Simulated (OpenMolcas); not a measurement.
# A workflow on SiH3 (silyl radical)

Aim: the energy (ROHF/3-21G), then the energy (CASSCF(3,3)/3-21G), then the energy (CASPT2(3,3)/3-21G), then a single-point energy (SC-NEVPT2(3,3)/3-21G), then a single-point energy (MRCI(3,3)/3-21G) of SiH3 (silyl radical). 

Program for the calculation: OpenMolcas 26.06.

**What is known from experiment.**

The silyl radical is a pyramid of $C_{3v}$ symmetry with three Si–H bonds and an unpaired electron in a silicon orbital of mixed 3s and 3p character; the values below are compiled ones from reference works. The 3p part of that orbital appears in ESR of the radical isolated in krypton, where the $^{29}\mathrm{Si}$ anisotropic coupling constant $B$ has a magnitude of $24$ G [5]. The isotropic $^{1}\mathrm{H}$ coupling of the matrix-trapped radical is $8.1$ G [6]. In krypton the radical rotates, and the observed $g_\perp = 2.005$ and $g_\parallel = 2.007$ [5] are motional averages, not the principal values of a fixed molecule.

The pyramid inverts through a planar form, and its umbrella mode $\nu_2$ ($A_1$) lies at $727.9\ \mathrm{cm^{-1}}$ in the gas [4]. This is an anharmonic interval in a double-well potential, so a harmonic frequency computed at the pyramidal minimum should lie above it.

For the energy of the bonds, the enthalpy of formation of the gas at $298$ K is given as $205.4 \pm 13$ kJ/mol [1] and as $200.4 \pm 2.5$ kJ/mol [2], which agree within their uncertainties. The $\mathrm{H_2Si{-}H}$ dissociation energy is listed as $268$ kJ/mol [3], which is low against the usual value of about $290$ kJ/mol and is doubtful as a benchmark. Adding an electron to the half-filled orbital releases $1.406$ eV, the electron affinity [3].

Sources

[1] a printed reference work, on heats of formation of free radicals
[2] a printed reference work, on enthalpies of formation of free radicals
[3] a printed reference work, on structure and properties of AH3 type molecules
[4] a printed reference work, on vibrational frequencies of pyramidal XH3 molecules
[5] a printed reference work, on ESR of matrix-isolated Group IV hydride radicals
[6] a printed reference work, on EPR hyperfine couplings of small inorganic radicals

This is context; the session makes no direct comparison.

## (1) The molecule

SiH3: 4 atoms, total charge 0, spin state doublet. As SMILES, `[SiH3]`. Geometry: relaxed at PBE0-D4/def2-TZVP.

Bond lengths: Si1–H2 1.486 Å, Si1–H3 1.486 Å, Si1–H4 1.486 Å. Angles: H2–Si1–H3 111.2°, H2–Si1–H4 111.2°, H3–Si1–H4 111.2°.

## (2) A single-point energy at ROHF/3-21G (run 1)

Input file step1.input:

```
* H3Si Hartree-Fock
>>> EXPORT MOLCAS_PRINT=2

&gateway
 baslib = $CurrDir
 coord
 4
 angstrom
 Si       0.293780      -0.026900      -0.164030
 H        0.559150       0.665300       1.123900
 H       -0.224040      -1.401650       0.060130
 H       -0.628890       0.763250      -1.019990
 basis = 3-21G
 group = NoSym

&seward

&scf
 uhf
 spin = 2
 scramble = 0.25
 prorbitals = 1 1

&rasscf
 fileorb = $Project.UnaOrb
 spin = 2
 nactel = 1 0 0
 inactive = 8
 ras2 = 1
 outorbitals = Canonical
 orblisting = Nothing
```

The basis set 3-21G is read from a file made from the Basis Set Exchange's data (not shown).

The run is started by

```sh
$ export MOLCAS_MEM=1860
$ pymolcas step1.input > step1.log
```

The log of the run:

```text
--- Start Module: gateway ---
[...]
--- Stop Module: gateway /rc=_RC_ALL_IS_WELL_ ---
[...]
      Basis functions           19
[...]
--- Start Module: scf ---
[...]
       Convergence after  11 Iterations
[...]
::    Total SCF energy                               -289.0805214660
[...]
      Total spin, S                                     0.5025256403
[...]
--- Stop Module: scf /rc=_RC_ALL_IS_WELL_ ---
--- Start Module: rasscf ---
[...]
      Number of active orbitals                  1
[...]
      Spin quantum number                      0.5
[...]
      Active orbitals                            1
[...]
      Number of CSFs                             1
[...]
      Number of root(s) required                 1
[...]
      Convergence after  7 iterations
[...]
      printout of CI-coefficients larger than  0.05 for root  1
      energy=    -289.079623
      conf/sym  1     Coeff  Weight
             1  u   1.00000 1.00000
      Natural orbitals and occupation numbers for root  1
      sym 1:   1.000000
      ************************************************************************************************************************
      *                                                    Final results                                                     *
[...]
::    RASSCF root number  1 Total energy:   -289.07962280
[...]
      Total electronic charge=   17.000000
      Total            charge=   -0.000000
[...]
      Dipole Moment (debye):
      Origin of the operator (angstrom)=    0.2556   -0.0234   -0.1427
                   X=  2.6304E-01               Y= -2.4091E-02               Z= -1.4689E-01           Total=  3.0224E-01
      Quadrupole Moment (debye*angstrom):
[...]
--- Stop Module: rasscf /rc=_RC_ALL_IS_WELL_ ---
[...]
```

Run time: 2.3 s. Hardware: 1 thread of Arm Neoverse V1, shared host; peak memory 0.37 GiB.

## (3) The energy at CASSCF(3,3)/3-21G (run 2)

Input file step2.inp:

```
>>> EXPORT MOLCAS_PRINT=2

&GATEWAY
  BasLib = $CurrDir
  Coord
  4
  angstrom
  Si       0.293780      -0.026900      -0.164030
  H        0.559150       0.665300       1.123900
  H       -0.224040      -1.401650       0.060130
  H       -0.628890       0.763250      -1.019990
  Basis = 3-21G
  Group = NoSym

&SEWARD

&RASSCF
  FileOrb = $CurrDir/step1.RasOrb
  Spin = 2
  Nactel = 3 0 0
  Inactive = 7
  Ras2 = 3
  OrbListing = Nothing
```

The basis set 3-21G is read from a file made from the Basis Set Exchange's data (not shown).

The run is started by

```sh
$ export MOLCAS_MEM=1860
$ pymolcas step2.inp > step2.log
```

The log of the run:

```text
--- Start Module: gateway ---
[...]
--- Stop Module: gateway /rc=_RC_ALL_IS_WELL_ ---
--- Start Module: seward ---
[...]
      Basis functions           19
--- Stop Module: seward /rc=_RC_ALL_IS_WELL_ ---
--- Start Module: rasscf ---
[...]
      Number of active orbitals                  3
[...]
      Spin quantum number                      0.5
[...]
      Active orbitals                            3
[...]
      Number of CSFs                             8
[...]
      Number of root(s) required                 1
[...]
      Convergence after 11 iterations
[...]
      printout of CI-coefficients larger than  0.05 for root  1
      energy=    -289.095026
      conf/sym  111     Coeff  Weight
             1  2u0   0.99380 0.98764
             8  0u2   0.10181 0.01037
      Natural orbitals and occupation numbers for root  1
      sym 1:   1.976410   1.000345   0.023245
      ************************************************************************************************************************
      *                                                    Final results                                                     *
[...]
::    RASSCF root number  1 Total energy:   -289.09502596
[...]
      Total electronic charge=   17.000000
      Total            charge=   -0.000000
[...]
      Dipole Moment (debye):
      Origin of the operator (angstrom)=    0.2556   -0.0234   -0.1427
                   X=  3.0000E-01               Y=  3.6834E-02               Z= -3.8609E-02           Total=  3.0471E-01
      Quadrupole Moment (debye*angstrom):
[...]
--- Stop Module: rasscf /rc=_RC_ALL_IS_WELL_ ---
[...]
```

It took 1.8 s on 1 thread of Arm Neoverse V1, shared host; peak memory 0.37 GiB.

## (4) A single-point energy at CASPT2(3,3)/3-21G (run 3)

Input file step3.input:

```
>>> EXPORT MOLCAS_PRINT=2

&GATEWAY
 BasLib=$CurrDir
 Coord
 4
 angstrom
 Si       0.293780      -0.026900      -0.164030
 H        0.559150       0.665300       1.123900
 H       -0.224040      -1.401650       0.060130
 H       -0.628890       0.763250      -1.019990
 Basis=3-21G
 Group=NoSym

&SEWARD

&RASSCF
 FileOrb=$CurrDir/step2.RasOrb
 Spin=2
 Nactel=3 0 0
 Inactive=7
 Ras2=3
 OrbListing=Nothing

&CASPT2
 Imaginary=0.1
 Frozen=5
```

The basis set 3-21G is read from a file made from the Basis Set Exchange's data (not shown).

The run is started by

```sh
$ export MOLCAS_MEM=1860
$ pymolcas step3.input > step3.log
```

The log of the run:

```text
--- Start Module: gateway ---
[...]
--- Stop Module: gateway /rc=_RC_ALL_IS_WELL_ ---
[...]
      Basis functions           19
[...]
--- Start Module: rasscf ---
[...]
      Number of active orbitals                  3
[...]
      Spin quantum number                      0.5
[...]
      Active orbitals                            3
[...]
      Number of CSFs                             8
[...]
      Number of root(s) required                 1
[...]
      Convergence after  4 iterations
[...]
      printout of CI-coefficients larger than  0.05 for root  1
      energy=    -289.095026
      conf/sym  111     Coeff  Weight
             1  2u0   0.99380 0.98764
             8  0u2   0.10181 0.01037
      Natural orbitals and occupation numbers for root  1
      sym 1:   1.976409   1.000345   0.023245
      ************************************************************************************************************************
      *                                                    Final results                                                     *
[...]
::    RASSCF root number  1 Total energy:   -289.09502596
[...]
      Total electronic charge=   17.000000
      Total            charge=   -0.000000
[...]
      Dipole Moment (debye):
      Origin of the operator (angstrom)=    0.2556   -0.0234   -0.1427
                   X=  3.0004E-01               Y=  3.6860E-02               Z= -3.8589E-02           Total=  3.0475E-01
      Quadrupole Moment (debye*angstrom):
[...]
--- Stop Module: rasscf /rc=_RC_ALL_IS_WELL_ ---
--- Start Module: caspt2 ---
[...]
      E2 (Variational):          -0.0401104123
      Total energy:            -289.1351363735
[...]
      Reference weight:           0.98033
[...]
::    CASPT2 Root  1     Total energy:   -289.13513637
[...]
--- Stop Module: caspt2 /rc=_RC_ALL_IS_WELL_ ---
[...]
```

Run time: 1.7 s. Hardware: 1 thread of Arm Neoverse V1, shared host; peak memory 0.37 GiB.

## (5) A single-point energy at SC-NEVPT2(3,3)/3-21G (run 4)

Input file step4.input:

```
* H3Si NEVPT2
&GATEWAY
BasLib = $CurrDir
Coord
4
angstrom
Si       0.293780      -0.026900      -0.164030
H        0.559150       0.665300       1.123900
H       -0.224040      -1.401650       0.060130
H       -0.628890       0.763250      -1.019990
Basis = 3-21G
Group = NoSym
&SEWARD
&RASSCF
FileOrb = $CurrDir/step2.RasOrb
Spin = 2
Nactel = 3 0 0
Inactive = 7
Ras2 = 3
OrbListing = Nothing
&CASPT2
SC-NEVPT2
Frozen = 5
```

The basis set 3-21G is read from a file made from the Basis Set Exchange's data (not shown).

The run is started by

```sh
$ export MOLCAS_MEM=1860
$ pymolcas step4.input > step4.log
```

The log of the run:

```text
--- Start Module: gateway ---
[...]
--- Stop Module: gateway /rc=_RC_ALL_IS_WELL_ ---
[...]
      Basis functions           19
[...]
--- Start Module: rasscf ---
[...]
      Number of active orbitals                  3
[...]
      Spin quantum number                      0.5
[...]
      Active orbitals                            3
[...]
      Number of CSFs                             8
[...]
      Number of root(s) required                 1
[...]
      Convergence after  4 iterations
[...]
      printout of CI-coefficients larger than  0.05 for root  1
      energy=    -289.095026
      conf/sym  111     Coeff  Weight
             1  2u0   0.99380 0.98764
             8  0u2   0.10181 0.01037
      Natural orbitals and occupation numbers for root  1
      sym 1:   1.976409   1.000345   0.023245
      ************************************************************************************************************************
      *                                                    Final results                                                     *
[...]
::    RASSCF root number  1 Total energy:   -289.09502596
[...]
      Total electronic charge=   17.000000
      Total            charge=   -0.000000
[...]
      Dipole Moment (debye):
      Origin of the operator (angstrom)=    0.2556   -0.0234   -0.1427
                   X=  3.0004E-01               Y=  3.6860E-02               Z= -3.8589E-02           Total=  3.0475E-01
      Quadrupole Moment (debye*angstrom):
[...]
--- Stop Module: rasscf /rc=_RC_ALL_IS_WELL_ ---
--- Start Module: caspt2 ---
[...]
      E2 (Variational):          -0.0392092492
[...]
      E2 (Variational):          -0.0390191830
      Total energy:            -289.1340451441
[...]
      Reference weight:           0.98127
[...]
::    SC-NEVPT2 Root  1     Total energy:   -289.13404514
[...]
--- Stop Module: caspt2 /rc=_RC_ALL_IS_WELL_ ---
[...]
```

Wall time 1.7 s (1 thread of Arm Neoverse V1, shared host); peak memory 0.37 GiB.

## (6) A single-point energy at MRCI(3,3)/3-21G (run 5)

Input file step5.inp:

```
* H3Si MRCI
&GATEWAY
BASLIB=$CurrDir
COORD
4
angstrom
Si       0.293780      -0.026900      -0.164030
H        0.559150       0.665300       1.123900
H       -0.224040      -1.401650       0.060130
H       -0.628890       0.763250      -1.019990
BASIS=3-21G
GROUP=NoSym
&SEWARD
&RASSCF
FILEORB=$CurrDir/step2.RasOrb
SPIN=2
NACTEL=3 0 0
INACTIVE=7
RAS2=3
ORBLISTING=Nothing
&MOTRA
LUMORB
FROZEN=5
&GUGA
ELECTRONS=7
SPIN=2
INACTIVE=2
ACTIVE=3
CIALL=1
&MRCI
SDCI
```

The basis set 3-21G is read from a file made from the Basis Set Exchange's data (not shown).

The run is started by

```sh
$ export MOLCAS_MEM=1860
$ pymolcas step5.inp > step5.log
```

The log of the run:

```text
--- Start Module: gateway ---
[...]
--- Stop Module: gateway /rc=_RC_ALL_IS_WELL_ ---
[...]
      Basis functions           19
[...]
      Number of active orbitals                  3
[...]
      Spin quantum number                      0.5
[...]
      Active orbitals                            3
[...]
      Number of CSFs                             8
[...]
      Number of root(s) required                 1
[...]
      Convergence after  4 iterations
[...]
      printout of CI-coefficients larger than  0.05 for root  1
      energy=    -289.095026
      conf/sym  111     Coeff  Weight
             1  2u0   0.99380 0.98764
             8  0u2   0.10181 0.01037
      Natural orbitals and occupation numbers for root  1
      sym 1:   1.976409   1.000345   0.023245
      ************************************************************************************************************************
      *                                                    Final results                                                     *
[...]
::    RASSCF root number  1 Total energy:   -289.09502596
[...]
      Dipole Moment (debye):
      Origin of the operator (angstrom)=    0.2556   -0.0234   -0.1427
                   X=  3.0004E-01               Y=  3.6860E-02               Z= -3.8589E-02           Total=  3.0475E-01
      Quadrupole Moment (debye*angstrom):
[...]
--- Start Module: guga ---
[...]
--- Start Module: mrci ---
[...]
       (But an ACPF correction will be computed)
       USE THE DEFAULT ACPF G-VALUE GFAC=  0.28571428571428570
[...]
                      CI ENERGY:  -289.14947787
[...]
                ACPF CORRECTION:    -0.00157078
[...]
      Total electronic charge=   17.000000
      Total            charge=   -0.000000
[...]
     ACPF CORRECTION:     -0.00157078
[...]
  CI State   1     Total energy:   -289.14947787     QDav:     -0.00222477     QACPF:     -0.00157078
[...]
```

Run time: 1.9 s. Hardware: 1 thread of Arm Neoverse V1, shared host; peak memory 0.37 GiB.

## (7) Results

| quantity | value |
| --- | --- |
| run 1, ROHF/3-21G: total energy | -289.07962 Eh |
| run 1, ROHF/3-21G: dipole moment | 0.30 D |
| run 2, CASSCF(3,3)/3-21G | no result (a known fault or a wrong state: its values are left out) |
| run 3, CASPT2(3,3)/3-21G | no result (a known fault or a wrong state: its values are left out) |
| run 4, SC-NEVPT2(3,3)/3-21G | no result (a known fault or a wrong state: its values are left out) |
| run 5, MRCI(3,3)/3-21G | no result (a known fault or a wrong state: its values are left out) |

**Reading.** 4 of the 5 runs ended normally but are set aside, since settings or state are in doubt.
